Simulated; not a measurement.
**AlCo (Pm-3m): relaxation of cell and ions**

Aim: a relaxation of cell and ions, for AlCo (Pm-3m), run from a script.

Program: the Python package of the program. Level of theory: DFT PBE+D4, plane waves, PAW. These are calculated values, not measurements.

**The experiment to reproduce.**

A printed reference work, monograph reports, for a bulk crystal of AlCo: lattice constant a 2.86 Å.

The runs below are set against these values where they give the same quantity.

### 1 The system

It takes space group Pm-3m (No. 221, cubic). Conventional cell: a = 2.819 Å, b = 2.819 Å, c = 2.819 Å, α = 90.00°, β = 90.00°, γ = 90.00°. Around Al (site symmetry m-3m) lie 8 Co at 2.44 Å. Co (site symmetry m-3m) is surrounded by 8 Al at 2.44 Å.

The script holds or builds the structure itself.

### 2 The code

Input file alco_vcrelax.py:

```python
import argparse

import dft as az
from ase import Atoms
from ase.neighborlist import neighbor_list
import matplotlib.pyplot as plt
import numpy as np

parser = argparse.ArgumentParser(description='Cell relaxation of AlCo.')
parser.add_argument('--vdw', required=True, help='dispersion correction')
parser.add_argument('--cutoff', type=float, required=True, help='plane-wave cutoff (eV)')
parser.add_argument('--occupations', required=True, help='how the bands are filled')
args = parser.parse_args()

def edges_and_angles(cell):
    cell = np.asarray(cell)
    a, b, c = np.linalg.norm(cell, axis=1)
    cosines = cell[1] @ cell[2] / (b * c), cell[0] @ cell[2] / (a * c), cell[0] @ cell[1] / (a * b)
    return (a, b, c, *np.degrees(np.arccos(cosines)))

xtal = (
    az.Lattice.of([2.8194, 0.0, 0.0], [0.0, 2.8194, 0.0], [0.0, 0.0, 2.8194])
    .atom('Al', [0.0, 0.0, 0.0])
    .atom('Co', [0.5, 0.5, 0.5])
    .moments(Co=3.2)
)

model = (
    xtal.calculation()
    .functional(az.Functional.PBE, dispersion=args.vdw)
    .basis(args.cutoff)
    .kpoints(11)
    .occupations(args.occupations)
    .spin('collinear')
    .relax(cell=True, stress_tolerance=0.1)
)
steps = []


def collect(event):
    if event['event'] == 'relax_step':
        steps.append(event['data'])


result = model.session().plan().execute(on_event=collect)
data = result.report
for s in steps:
    flag = '' if s['accepted'] else '  (rejected)'
    print('step %2d  E = %.5f eV  largest force component = %.4f eV/A%s' % (s['step'], s['lagrangian_ev'], s['allowed_force_max_ev_ang'], flag))

first, last = steps[0], steps[-1]
symbols = [site.symbol for site in result.lattice.sites]
print(f'energy gained {first["lagrangian_ev"] - last["lagrangian_ev"]:.4f} eV in {len(steps) - 1} steps')
for label, vectors in (('before', first['cell_ang']), ('after', result.lattice.cell_ang)):
    print(label, 'a b c (A) {:.4f} {:.4f} {:.4f}  angles {:.2f} {:.2f} {:.2f}'.format(*edges_and_angles(vectors)), f' V = {abs(np.linalg.det(vectors)):.3f} A^3')
print('final stress xx yy zz (GPa, compression positive):', np.round(np.diag(data['stress_gpa']), 3) + 0.0)

change = np.array(last['positions_ang']) @ np.linalg.inv(last['cell_ang']) - np.array(first['positions_ang']) @ np.linalg.inv(first['cell_ang'])
moved = np.linalg.norm(change @ np.array(last['cell_ang']), axis=1)
print('displacement within the cell, strain taken out (A):', ' '.join(f'{s}:{d:.3f}' for s, d in zip(symbols, moved)))

fig, (top, bottom) = plt.subplots(2, 1, sharex=True, figsize=(4.5, 4))
top.plot([s['lagrangian_ev'] - last['lagrangian_ev'] for s in steps], 'o-')
top.set_ylabel('E - E(final) (eV)')
bottom.semilogy([max(s['allowed_force_max_ev_ang'], 1e-6) for s in steps], 's-')
bottom.set(xlabel='step', ylabel='largest force (eV/A)')
fig.tight_layout()
fig.savefig('relax.png', dpi=100)

print('relaxed fractional positions')
for site in result.lattice.sites:
    print(f'  {site.symbol:2s}', ' '.join(f'{v % 1:8.5f}' for v in np.round(site.position_frac, 5)))

final = Atoms(symbols, positions=last['positions_ang'], cell=result.lattice.cell_ang, pbc=True)
i, j, d = neighbor_list('ijd', final, 4.5)
print('neighbours within 1.15 times the shortest distance of each atom (A)')
for atom in range(len(final)):
    near = [m for m in np.argsort(d) if i[m] == atom]
    shell = [m for m in near if d[m] < 1.15 * d[near[0]]]
    print(f'{symbols[atom]}{atom} ({len(shell)}):', ', '.join(f'{symbols[j[m]]} {d[m]:.3f}' for m in shell))

energy = data['free_energy_ev']
print('F of the AlCo cell: {:.6f} eV = {:.6f} Ry = {:.6f} Ha'.format(energy, energy / 13.605693, energy / 27.211386))
print('Fermi level {:.4f} eV, {} k-points, {} symmetry operations'.format(data['fermi_energy_ev'], data['n_kpoints'], data['n_symmetry_ops']))

print(f'net moment {data["magnetization_mub"]:.3f} muB, absolute {data["absolute_magnetization_mub"]:.3f} muB')
for index, (site, m) in enumerate(zip(result.lattice.sites, data['site_moments_mub'])):
    print(f'  {index:2d} {site.symbol:2s} {m:7.3f}')
```

### 3 The input behind the calls

The engine receives this input:

```yaml
crystal:
  lattice:
    - [2.8194, 0.0, 0.0]
    - [0.0, 2.8194, 0.0]
    - [0.0, 0.0, 2.8194]
  atoms:
    - { symbol: Al, position: [0.0, 0.0, 0.0] }
    - { symbol: Co, position: [0.5, 0.5, 0.5] }
basis:
  ecutwfc: 470.0
kpoints:
  mp_grid:
    grid: [11, 11, 11]
hamiltonian:
  xc: pbe
  dispersion: d4
magnetization:
  spin_polarized: true
  per_species:
    Co: 3.2
scf:
  occupations:
    method: gaussian
relax:
  cell:
    stress_tol: 0.1
```

### 4 Launch

Run with:

```sh
> python alco_vcrelax.py --vdw d4 --cutoff 470.0 --occupations gaussian
```

The log of the run:

```text
DeckWarning: where an SCF of this run starts from atoms to list the orders of its open shells, Co (site 1, from 0) starts with 3.00 μB on its 3d shell, in the place of the 3.20 μB that the deck gives it: its open shells can hold no more by Hund's first rule. To start from spheres of the given moment, type scf.initial_density.shell_occupations: []
RunWarning: the starting moments were not kept: the SCF closed with an absolute magnetisation of 5.4e-7 μB, where they sum to 3.2 μB in size (1 site). That is at most 0.1 of that sum. Measured as dr2_m measures the in/out step, that magnetisation stands 5.4e-13 eV from none, at or under the dr2_threshold of 1.0e-7 eV: [...]
step  1  E = -5665.73027 eV  largest force component = 0.0000 eV/A
step  2  E = -5665.73036 eV  largest force component = 0.0000 eV/A
step  3  E = -5665.73038 eV  largest force component = 0.0000 eV/A
step  4  E = -5665.73041 eV  largest force component = 0.0000 eV/A
energy gained 0.0001 eV in 3 steps
before a b c (A) 2.8194 2.8194 2.8194  angles 90.00 90.00 90.00  V = 22.411 A^3
after a b c (A) 2.8223 2.8223 2.8223  angles 90.00 90.00 90.00  V = 22.481 A^3
final stress xx yy zz (GPa, compression positive): [0.002 0.002 0.002]
displacement within the cell, strain taken out (A): Al:0.000 Co:0.000
relaxed fractional positions
  Al  0.00000  0.00000  0.00000
  Co  0.50000  0.50000  0.50000
neighbours within 1.15 times the shortest distance of each atom (A)
Al0 (8): Co 2.444, Co 2.444, Co 2.444, Co 2.444, Co 2.444, Co 2.444, Co 2.444, Co 2.444
Co1 (8): Al 2.444, Al 2.444, Al 2.444, Al 2.444, Al 2.444, Al 2.444, Al 2.444, Al 2.444
F of the AlCo cell: -5665.730407 eV = -416.423508 Ry = -208.211754 Ha
Fermi level 15.0131 eV, 56 k-points, 48 symmetry operations
net moment -0.000 muB, absolute 0.000 muB
   0 Al   0.000
   1 Co   0.000
```

(Warnings from the package without file and line, shortened, repeats left out.)

Wall time 7.8 s (1 thread of Intel Xeon 6975P-C (Granite Rapids), shared host); peak memory 0.48 GiB.

### 5 The run's own record

From the engine's report, whether the script printed it or not:

| item | value |
| --- | --- |
| SCF cycles in all | 36 |
| k-points solved | 56 |
| plane waves | 485 |
| bands | 16 |
| valence electrons | 20 |
| free energy (eV) | -5665.73041 |
| Fermi level (eV) | 15.013 |
| pressure (GPa; positive when compressed) | 0.00 |

### 6 Path of the relaxation

The steps of the relaxation:

```csv
step,E - E(step 1) (eV/cell),largest force component (eV/Å),pressure (GPa),volume (Å³)
1,0.0000,0.0000,0.60,22.41
2,-0.0001,0.0000,0.27,22.45
3,-0.0001,0.0000,0.00,22.48
4,-0.0001,0.0000,0.00,22.48
```

Step 1 is the start. Step 4 repeats the geometry before it on a plane-wave basis chosen anew for that cell, so its energy need not be comparable with the rows above.

|  | before | after | change |
| --- | --- | --- | --- |
| a (Å) | 2.819 | 2.822 | +0.1 % |
| b (Å) | 2.819 | 2.822 | +0.1 % |
| c (Å) | 2.819 | 2.822 | +0.1 % |
| volume (Å³/atom) | 11.21 | 11.24 | +0.3 % |
| shortest distance (Å) | 2.442 | 2.444 | +0.1 % |
| space group (0.01 Å) | Pm-3m | Pm-3m | same |

The run keeps the 48 symmetry operations of the start, so it could not have lowered the symmetry.

### 7 What came out

| quantity | value |
| --- | --- |
| free energy | -5665.7304 eV (-2832.8652 eV/atom) |
| moment, net / absolute | 0.00 / 0.00 μB per cell |
| moves of the relaxation | 2 |
| energy gained (ahead of the last change of basis) | 0.1 meV/atom |
| last largest force component | 0.0000 eV/Å |
| relaxed conventional cell | a = 2.822 Å, b = 2.822 Å, c = 2.822 Å, α = 90.00°, β = 90.00°, γ = 90.00° |
| space group at the end | Pm-3m |

What this shows: Measured lattice constant a of AlCo: 2.86 Å (a printed reference work, monograph). This calculation gives 2.822 Å (-1.3 %). That is the cell relaxed with PBE+D4, without thermal expansion or zero-point motion. Over 2 moves the cell grew by 0.3 % in volume, and the space group stayed Pm-3m. The starting moments died away: the state reached is non-magnetic. Caveats:
- The SCF didn't keep the moments it started from (some shrank, vanished or turned); what is printed is the state reached.
- Forces vanish by symmetry, so the ions can't move, and the end may be a saddle.
- The mesh is modest for a metal, so energies can be off by several to tens of meV an atom and pressures by half a GPa or more; differences at equal mesh fare better.
- An absolute Fermi energy rests on an arbitrary zero of the periodic potential and has no direct meaning.
- Energies along a relaxation are free energies. Rows at an unchanged volume are solved on a plane-wave basis chosen afresh for that cell, so the energy jumps there and such rows are no steps of the walk.
- This cell is a computed structure, which may not be the phase found in nature. The starting moments were not kept in at least one run, so it stands on a weaker or other magnetic state than the one typed.
